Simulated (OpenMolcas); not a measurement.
# A workflow on HS (SMILES [SH])

We compute a series of 9 runs (ROHF/3-21G, CASSCF(7,5)/3-21G, CASPT2(7,5)/3-21G, CASPT2[IPEA 0](7,5)/3-21G, SC-NEVPT2(7,5)/3-21G, PC-NEVPT2(7,5)/3-21G, MC-PDFT[tPBE](7,5)/3-21G, MRCI(7,5)/3-21G, and more) of HS. 

The calculation is run with OpenMolcas 26.06.

**Experimental background.**

HS is a diatomic radical with a single S–H σ bond and an unpaired electron in a π orbital that is essentially a sulfur 3p lone-pair orbital. All values here are taken from reference works.

The ground-state bond length is 1.341 Å [9], in line with the usual equilibrium distance. The harmonic frequency of the same state is 2697.0 cm⁻¹ [9]; this is an older value, and later measurements run from about the same figure to some 15 cm⁻¹ above it. The bond dissociation energy D₀ is given as 3.53 eV [8], which is low against the usual value of about 3.6 eV. As a D₀, it is smaller than the well depth of a calculated potential curve by the zero-point energy, about 0.17 eV.

The bond is only weakly polar, with a dipole moment of 0.758 D [7].

Removing an electron from the π shell takes 10.4219 ± 0.0004 eV [4]. Adding one fills that shell and gives closed-shell HS⁻; the electron affinity is listed as 2.319 ± 0.01 eV [5] and as 2.314 eV [6], a difference that lies within the uncertainty of the first.

For the gas-phase enthalpy of formation, the values are 143.0 ± 0.8 kJ/mol at 298 K [3], 138.5 ± 8 kJ/mol at 298 K [2] and 145 ± 20 kJ/mol [1]. They span 6.5 kJ/mol and agree within their uncertainties, the first being much the most tightly bounded.

Sources

[1] a printed reference work, on thermochemical and electrochemical data tables
[2] a printed reference work, on heats of formation of free radicals
[3] a printed reference work, on enthalpies of formation of free radicals
[4] a printed reference work, on ionisation energies of gas-phase atoms and small molecules
[5] a printed reference work, on electron affinities from negative-ion charge transfer reactions
[6] a printed reference work, on electron affinities and ionization of atoms and molecules
[7] a printed reference work, on electric dipole moments of small molecules
[8] a printed reference work, on spectroscopic constants of diatomic molecules
[9] a printed reference work, on ab initio calculations of small molecule properties

This is context; the session makes no direct comparison.

## Step 1: Starting point

The species is HS (2 atoms), meant as a doublet with charge 0. SMILES: `[SH]`. The S1–H2 distance was set to 2.328 Å, away from the relaxed value.

## Step 2: A single-point energy at ROHF/3-21G (run 1)

Contents of step1.input:

```
&GATEWAY
  BasLib=$CurrDir
  Coord
  2
  angstrom
  S        1.420002      -0.464167       0.730213
  H       -0.568010       0.185670      -0.292090
  Basis=3-21G
  Group=NoSym

&SEWARD

&SCF
  UHF
  Spin=2
  PrOrbitals=1 1

&RASSCF
  FileOrb=$Project.UnaOrb
  Spin=2
  Nactel=1 0 0
  Inactive=8
  Ras2=1
  OutOrbitals=Canonical
  OrbListing=Nothing
```

The basis set 3-21G is read from a file made from the Basis Set Exchange's data (not shown).

On the command line:

```sh
$ export MOLCAS_MEM=1860
$ pymolcas step1.input > step1.log
```

Log (excerpt; [...] marks lines left out):

```text
--- Start Module: gateway ---
[...]
--- Stop Module: gateway /rc=_RC_ALL_IS_WELL_ ---
[...]
      Basis functions           15
[...]
--- Start Module: scf ---
[...]
       Convergence after  13 Iterations
[...]
::    Total SCF energy                               -395.9944926406
[...]
      Total spin, S                                     0.5032741445
[...]
--- Stop Module: scf /rc=_RC_ALL_IS_WELL_ ---
--- Start Module: rasscf ---
[...]
      Number of active orbitals                  1
[...]
      Spin quantum number                      0.5
[...]
      Active orbitals                            1
[...]
      Number of CSFs                             1
[...]
      Number of root(s) required                 1
[...]
      Convergence after  5 iterations
[...]
      printout of CI-coefficients larger than  0.05 for root  1
      energy=    -395.994801
      conf/sym  1     Coeff  Weight
             1  u   1.00000 1.00000
      Natural orbitals and occupation numbers for root  1
      sym 1:   1.000000
      ************************************************************************************************************************
      *                                                    Final results                                                     *
[...]
::    RASSCF root number  1 Total energy:   -395.99480113
[...]
      Total electronic charge=   17.000000
      Total            charge=   -0.000000
[...]
      Dipole Moment (debye):
      Origin of the operator (angstrom)=    1.3593   -0.4443    0.6990
                   X= -8.2547E-01               Y=  2.6983E-01               Z= -4.2449E-01           Total=  9.6664E-01
      Quadrupole Moment (debye*angstrom):
[...]
--- Stop Module: rasscf /rc=_RC_ALL_IS_WELL_ ---
[...]
```

Run time: 1.3 s. Hardware: 1 thread of Intel Xeon 6975P-C (Granite Rapids), shared host; peak memory 0.37 GiB.

## Step 3: The energy at CASSCF(7,5)/3-21G (run 2)

Contents of step2.inp:

```
* HS CASSCF
&GATEWAY
BASLIB=$CurrDir
COORD
2
angstrom
S        1.420002      -0.464167       0.730213
H       -0.568010       0.185670      -0.292090
BASIS=3-21G
GROUP=NoSym
&SEWARD
&RASSCF
FILEORB=$CurrDir/step1.RasOrb
SPIN=2
NACTEL=7 0 0
INACTIVE=5
RAS2=5
ORBLISTING=Nothing
ORBAPPEAR=Compact
```

The basis set 3-21G is read from a file made from the Basis Set Exchange's data (not shown).

On the command line:

```sh
$ export MOLCAS_MEM=1860
$ pymolcas step2.inp > step2.log
```

Log (excerpt; [...] marks lines left out):

```text
--- Start Module: gateway ---
[...]
--- Stop Module: gateway /rc=_RC_ALL_IS_WELL_ ---
--- Start Module: seward ---
[...]
      Basis functions           15
--- Stop Module: seward /rc=_RC_ALL_IS_WELL_ ---
--- Start Module: rasscf ---
[...]
      Number of active orbitals                  5
[...]
      Spin quantum number                      0.5
[...]
      Active orbitals                            5
[...]
      Number of CSFs                            40
[...]
      Number of root(s) required                 1
[...]
      Convergence after  7 iterations
[...]
      printout of CI-coefficients larger than  0.05 for root  1
      energy=    -396.069594
      conf/sym  11111     Coeff  Weight
             1  222u0  -0.88712 0.78697
             8  2u2du  -0.20794 0.04324
             9  2u2ud  -0.11995 0.01439
            22  202u2  -0.39350 0.15484
      Natural orbitals and occupation numbers for root  1
      sym 1:   1.999289   1.632640   1.999738   1.000000   0.368334
      ************************************************************************************************************************
      *                                                    Final results                                                     *
[...]
::    RASSCF root number  1 Total energy:   -396.06959406
[...]
      Total electronic charge=   17.000000
      Total            charge=   -0.000000
[...]
      Dipole Moment (debye):
      Origin of the operator (angstrom)=    1.3593   -0.4443    0.6990
                   X= -2.7993E-01               Y=  9.1502E-02               Z= -1.4395E-01           Total=  3.2780E-01
      Quadrupole Moment (debye*angstrom):
[...]
--- Stop Module: rasscf /rc=_RC_ALL_IS_WELL_ ---
[...]
```

Wall time 1 s (1 thread of Intel Xeon 6975P-C (Granite Rapids), shared host); peak memory 0.37 GiB.

Runs 3 to 5 aren't shown in full; the table further down has their settings and results.

## Step 4: The energy at PC-NEVPT2(7,5)/3-21G (run 6)

Contents of step6.input:

```
&GATEWAY
 BasLib
 $CurrDir
 Coord
 2
 angstrom
 S        1.420002      -0.464167       0.730213
 H       -0.568010       0.185670      -0.292090
 Basis
 3-21G
 Group
 NoSym

&SEWARD

&RASSCF
 FileOrb
 $CurrDir/step2.RasOrb
 Spin
 2
 Nactel
 7 0 0
 Inactive
 5
 Ras2
 5
 OrbListing
 Nothing
 OrbAppear
 Compact

&CASPT2
 PC-NEVPT2
 Frozen
 5
```

The basis set 3-21G is read from a file made from the Basis Set Exchange's data (not shown).

On the command line:

```sh
$ export MOLCAS_MEM=1860
$ pymolcas step6.input > step6.log
```

Log (excerpt; [...] marks lines left out):

```text
--- Start Module: gateway ---
[...]
--- Stop Module: gateway /rc=_RC_ALL_IS_WELL_ ---
[...]
      Basis functions           15
[...]
--- Start Module: rasscf ---
[...]
      Number of active orbitals                  5
[...]
      Spin quantum number                      0.5
[...]
      Active orbitals                            5
[...]
      Number of CSFs                            40
[...]
      Number of root(s) required                 1
[...]
      Convergence after  4 iterations
[...]
      printout of CI-coefficients larger than  0.05 for root  1
      energy=    -396.069594
      conf/sym  11111     Coeff  Weight
             1  222u0  -0.88712 0.78697
             8  2u2du  -0.20794 0.04324
             9  2u2ud  -0.11995 0.01439
            22  202u2  -0.39350 0.15484
      Natural orbitals and occupation numbers for root  1
      sym 1:   1.999289   1.632640   1.999738   1.000000   0.368334
      ************************************************************************************************************************
      *                                                    Final results                                                     *
[...]
::    RASSCF root number  1 Total energy:   -396.06959406
[...]
      Total electronic charge=   17.000000
      Total            charge=   -0.000000
[...]
      Dipole Moment (debye):
      Origin of the operator (angstrom)=    1.3593   -0.4443    0.6990
                   X= -2.7993E-01               Y=  9.1502E-02               Z= -1.4395E-01           Total=  3.2780E-01
      Quadrupole Moment (debye*angstrom):
[...]
--- Stop Module: rasscf /rc=_RC_ALL_IS_WELL_ ---
--- Start Module: caspt2 ---
[...]
 ###    WARNING: User changed nr of frozen orbitals.                         ###
 ###############################################################################
[...]
      E2 (Variational):          -0.0199458606
[...]
      E2 (Variational):          -0.0197025104
      Total energy:            -396.0892965667
[...]
      Reference weight:           0.99252
[...]
::    PC-NEVPT2 Root  1     Total energy:   -396.08953992
[...]
--- Stop Module: caspt2 /rc=_RC_ALL_IS_WELL_ ---
[...]
```

Run time: 1.1 s. Hardware: 1 thread of Intel Xeon 6975P-C (Granite Rapids), shared host; peak memory 0.37 GiB.

Runs 7 to 8 aren't shown in full; the table further down has their settings and results.

## Step 5: A single-point energy at MRACPF(7,5)/3-21G (run 9)

Contents of step9.inp:

```
* HS MR-ACPF
>>> EXPORT MOLCAS_PRINT=2

&gateway
  baslib=$CurrDir
  coord
  2
  angstrom
  S        1.420002      -0.464167       0.730213
  H       -0.568010       0.185670      -0.292090
  basis=3-21G
  group=NoSym

&seward

&rasscf
  fileorb=$CurrDir/step2.RasOrb
  spin=2
  nactel=7 0 0
  inactive=5
  ras2=5
  orblisting=Nothing
  orbappear=Compact

&motra
  lumorb
  frozen=5

&guga
  electrons=7
  spin=2
  inactive=0
  active=5
  ciall=1

&mrci
  acpf
```

The basis set 3-21G is read from a file made from the Basis Set Exchange's data (not shown).

On the command line:

```sh
$ export MOLCAS_MEM=1860
$ pymolcas step9.inp > step9.log
```

Log (excerpt; [...] marks lines left out):

```text
--- Start Module: gateway ---
[...]
--- Stop Module: gateway /rc=_RC_ALL_IS_WELL_ ---
[...]
      Basis functions           15
[...]
      Number of active orbitals                  5
[...]
      Spin quantum number                      0.5
[...]
      Active orbitals                            5
[...]
      Number of CSFs                            40
[...]
      Number of root(s) required                 1
[...]
      Convergence after  4 iterations
[...]
      printout of CI-coefficients larger than  0.05 for root  1
      energy=    -396.069594
      conf/sym  11111     Coeff  Weight
             1  222u0  -0.88712 0.78697
             8  2u2du  -0.20794 0.04324
             9  2u2ud  -0.11995 0.01439
            22  202u2  -0.39350 0.15484
      Natural orbitals and occupation numbers for root  1
      sym 1:   1.999289   1.632640   1.999738   1.000000   0.368334
      ************************************************************************************************************************
      *                                                    Final results                                                     *
[...]
::    RASSCF root number  1 Total energy:   -396.06959406
[...]
      Dipole Moment (debye):
      Origin of the operator (angstrom)=    1.3593   -0.4443    0.6990
                   X= -2.7993E-01               Y=  9.1502E-02               Z= -1.4395E-01           Total=  3.2780E-01
      Quadrupole Moment (debye*angstrom):
[...]
      *** WARNING: Default frozen orbitals is overwritten by user input.
      *** Default values:   5
[...]
--- Start Module: guga ---
[...]
--- Stop Module: guga /rc=_RC_ALL_IS_WELL_ ---
--- Start Module: mrci ---
[...]
       USE THE DEFAULT ACPF G-VALUE GFAC=  0.28571428571428570
[...]
    MR ACPF CALCULATION.
[...]
            REFERENCE CI ENERGY:  -396.06959406
[...]
        ACPF CORRELATION ENERGY:    -0.02832602
                    ACPF ENERGY:  -396.09792008
[...]
      Total electronic charge=   17.000000
      Total            charge=   -0.000000
[...]
  ACPF State   1     Total energy:   -396.09792008
[...]
--- Stop Module: mrci /rc=_RC_ALL_IS_WELL_ ---
[...]
```

Wall time 1.1 s (1 thread of Intel Xeon 6975P-C (Granite Rapids), shared host); peak memory 0.37 GiB.

## Step 6: Overview of the runs

```csv
run,level,active rule,inactive,energy (Eh),dipole moment (D) of the reference,wall time
1,ROHF/3-21G,–,–,-395.994801,0.97,1.3 s
2,"CASSCF(7,5)/3-21G",full valence,5,-396.069594,0.33,1 s
3,"CASPT2(7,5)/3-21G",full valence,5,-396.092792,0.33,1 s
4,"CASPT2[IPEA 0](7,5)/3-21G",full valence,5,-396.093666,0.33,1.1 s
5,"SC-NEVPT2(7,5)/3-21G",full valence,5,-396.089297,0.33,1 s
6,"PC-NEVPT2(7,5)/3-21G",full valence,5,-396.089540,0.33,1.1 s
7,"MC-PDFT[tPBE](7,5)/3-21G",full valence,5,-396.482390,0.33,1.1 s
8,"MRCI(7,5)/3-21G",full valence,5,-396.097612,0.33,1.1 s
9,"MRACPF(7,5)/3-21G",full valence,5,-396.097920,0.33,1.1 s
```

## Step 7: Results

| quantity | value |
| --- | --- |
| run 9, MRACPF(7,5)/3-21G: total energy | -396.09792 Eh |
| run 9, MRACPF(7,5)/3-21G: dipole moment (CASSCF density) | 0.33 D |

In words: Below the ROHF energy at the same shape and in the same basis (3-21G): CASSCF(7,5) -74.8 mEh; CASPT2(7,5) -98.0 mEh; CASPT2[IPEA 0](7,5) -98.9 mEh; SC-NEVPT2(7,5) -94.5 mEh; PC-NEVPT2(7,5) -94.7 mEh; MRCI(7,5) -102.8 mEh. Active-space methods hold only the correlation inside their space unless a perturbation or CI step follows. All runs together took 10 s, the longest 1.3 s.
